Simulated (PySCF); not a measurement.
# One shape, several levels: CF2 (SMILES F[C]F)

Aim: a comparison of 5 runs (MP2/STO-6G, CCSDT/STO-6G, CISD/STO-6G, CCSD(T)/STO-6G, FCI/STO-6G) of CF2. The job is set up through a Python script.

The results are computed with PySCF 2.14.0.

8 further runs of the same task are left out: 8 set aside as unsound or not needed.

**Experimental background.**

Difluorocarbene is a bent triatomic molecule with a singlet ground state, X ¹A₁. The values below are for the gas and come from reference works.

The rotational constants of the ground vibrational level are A₀ = 2.947 cm⁻¹, B₀ = 0.417 cm⁻¹ and C₀ = 0.365 cm⁻¹ [6], which make the molecule a nearly prolate asymmetric top. The F–C–F angle is 104.9° in the r₀ structure [6], an effective geometry that includes zero-point motion. The electric dipole moment is given as 0.47 D [4] and 0.46 D [5].

The enthalpy of formation from the elements, derived from a photoionization onset, is −199.7 ± 5.6 kJ/mol at 0 K and −199.2 ± 5.6 kJ/mol at 298 K [1]. Another compiled value at 298 K is −194.1 ± 9.2 kJ/mol [3], which agrees within the uncertainties. An old value for 0 K, −43.6 ± 1.5 kcal/mol [2], or about −180 kJ/mol, is less negative than later work indicates, and its stated uncertainty should not be relied on. In a comparison made through atomization energies, the zero-point energy of CF₂, roughly 18 kJ/mol, has to be subtracted from the static binding energy; it is larger than any of these uncertainties.

The electron affinity is listed as 0.165 ± 0.01 eV [8]. This is an older value, and later work gives about 0.18 eV.

In fluorocarbon plasmas, CF₂ has been detected by laser-induced fluorescence with excitation at 226 nm in the A ¹B₁ ← X ¹A₁ system [7]. That wavelength pumps a high vibronic band. It is neither the absorption maximum nor the band origin, which lies near 270 nm, and so is not a vertical or adiabatic excitation energy.

Sources

[1] a printed reference work, on dissociative photoionization thermochemistry of fluorinated ethenes
[2] a printed reference work, on enthalpies of formation of small gas molecules
[3] a printed reference work, on heats of formation of free radicals
[4] a printed reference work, on electric dipole moments of small molecules
[5] a printed reference work, on gas-phase electric dipole moments of small molecules
[6] a printed reference work, on rotational constants and geometry of small molecules
[7] a printed reference work, on laser-induced fluorescence detection of plasma species
[8] a printed reference work, on electron affinities of molecules and radicals

The runs below aren't set against these values.

### Step 1. The structure to begin with

CF2 has 3 atoms, charge 0, and is taken as a singlet. SMILES: `F[C]F`. The C2–F3 distance was set to 1.980 Å, away from the relaxed value. At this shape a bond of the SMILES string is far longer than usual.

Bond lengths: F1–C2 1.320 Å. A long bond or contact: C2–F3 1.980 Å.

### Step 2. The energy at MP2/STO-6G (run 1)

input.xyz reads:

```xyz
3

F      0.922249     1.277029     0.648896
C      0.852129    -0.027951     0.465856
F     -0.723760    -0.760620    -0.482500
```

input.py reads:

```python
from pyscf import gto, scf, mp

mol = gto.M(
    atom='input.xyz',
    max_memory=1860,
    spin=0,
    verbose=3,
    charge=0,
    basis='sto-6g',
)

mf = scf.RHF(mol)
mf.conv_tol = 1e-10
mf.kernel()
if not mf.converged:
    mf = mf.newton().run(mf.mo_coeff, mf.mo_occ)

pt = mp.MP2(mf, frozen=3).run()
etot = pt.e_tot
print(f'total energy: {etot:.8f} hartree')
```

On the command line:

```sh
$ OMP_NUM_THREADS=1 python input.py
```

The program printed:

```text
converged SCF energy = -235.425984479151
E(RMP2) = -235.560344454244  E_corr = -0.134359975093693
E(SCS-RMP2) = -235.572802993038  E_corr = -0.146818513887171
total energy: -235.56034445 hartree
```

Wall time 0.6 s (1 thread of Arm Neoverse V2, shared host); peak memory 0.12 GiB.

### Step 3. A single-point energy at CCSDT/STO-6G (run 2)

run.py reads:

```python
from pyscf import gto, scf, cc

mol = gto.M(
    atom=[
    ('F', (0.922249, 1.277029, 0.648896)),
    ('C', (0.852129, -0.027951, 0.465856)),
    ('F', (-0.723760, -0.760620, -0.482500)),
],
    verbose=3,
    charge=0,
    max_memory=1860,
    basis='sto-6g',
)

mf = scf.RHF(mol)
mf.conv_tol = 1e-10
mf.kernel()
if not mf.converged:
    mf = mf.newton().run(mf.mo_coeff, mf.mo_occ)

mycc = cc.CCSDT(mf, frozen=3)
mycc.kernel()
etot = mycc.e_tot
print('E = %.10f Eh' % etot)
```

On the command line:

```sh
$ OMP_NUM_THREADS=1 python run.py
```

The program printed:

```text
converged SCF energy = -235.425984479151
_make_eris_incore_RCCSDT

WARN: A large `blksize` is being used, which may cause large memory consumption
      for storing contraction intermediates. If memory is sufficient, consider using
      `pyscf.cc.rccsdt_highm.RCCSDT` instead.

RCCSDT converged
E(RCCSDT) = -235.6293421204645   E_corr = -0.2033576413140005
E_corr(same-spin) = -0.0230003944630898
E_corr(oppo-spin) = -0.180357246850911
E = -235.6293421205 Eh
```

Wall time 1.6 s (1 thread of Arm Neoverse V2, shared host); peak memory 0.1 GiB.

Runs 3 to 4 aren't shown in full; the table further down has their settings and results.

### Step 4. The energy at FCI/STO-6G (run 5)

input.py reads:

```python
from pyscf import gto, mcscf
from pyscf import fci

molecule = gto.M(
    atom='F 0.922249 1.277029 0.648896; C 0.852129 -0.027951 0.465856; F -0.723760 -0.760620 -0.482500',
    verbose=3,
    max_memory=1860,
    basis='sto-6g',
    spin=0,
)

myscf = molecule.RHF()
myscf.conv_tol = 1e-10
myscf.kernel()
if not myscf.converged:
    myscf = myscf.newton().run(myscf.mo_coeff, myscf.mo_occ)

cas = mcscf.CASCI(myscf, myscf.mo_coeff.shape[-1] - 3, (molecule.nelec[0] - 3, molecule.nelec[1] - 3))  # full CI above the frozen core
cas.fcisolver = fci.direct_spin0.FCI(molecule)  # even spin states alone
cas.kernel()
print('<S^2> = %.4f' % cas.fcisolver.spin_square(cas.ci, cas.ncas, cas.nelecas)[0])
etot = cas.e_tot
print('Final energy', etot)
```

On the command line:

```sh
$ OMP_NUM_THREADS=1 python input.py
```

The program printed:

```text
converged SCF energy = -235.425984479151
CASCI E = -235.631152376543  E(CI) = -80.2125719703701  S^2 = 0.0000000
<S^2> = 0.0000
Final energy -235.6311523765429
```

It took 1.8 s on 1 thread of Arm Neoverse V2, shared host; peak memory 0.13 GiB.

### Step 5. Overview of the runs

```
run           level  energy (Eh)  dipole moment (D) of the reference  HOMO energy (eV)  LUMO energy (eV)  wall time
  1      MP2/STO-6G  -235.560344                                1.75             -7.46              4.97      0.6 s
  2    CCSDT/STO-6G  -235.629342                                1.75             -7.46              4.97      1.6 s
  3     CISD/STO-6G  -235.603347                                1.75             -7.46              4.97     0.64 s
  4  CCSD(T)/STO-6G  -235.625803                                1.75             -7.46              4.97     0.74 s
  5      FCI/STO-6G  -235.631152                                1.75             -7.46              4.97      1.8 s
```

### Step 6. Outcome

```
                                          quantity          value
                               run 5: total energy  -235.63115 Eh
       run 5: dipole moment (Hartree–Fock density)         1.75 D
        run 5: HOMO energy (Hartree–Fock orbitals)       -7.46 eV
        run 5: LUMO energy (Hartree–Fock orbitals)        4.97 eV
      run 5: HOMO–LUMO gap (Hartree–Fock orbitals)       12.44 eV
run 5: correlation energy (3 core orbitals frozen)     -205.2 mEh
```

Against full CI in this basis: MP2 +70.8 mEh; CCSDT +1.8 mEh; CISD +27.8 mEh; CCSD(T) +5.3 mEh. In runs 1, 2, 3, 4, 5 the basis is minimal, so the values are rough. All runs together took 5.3 s, the longest 1.8 s.
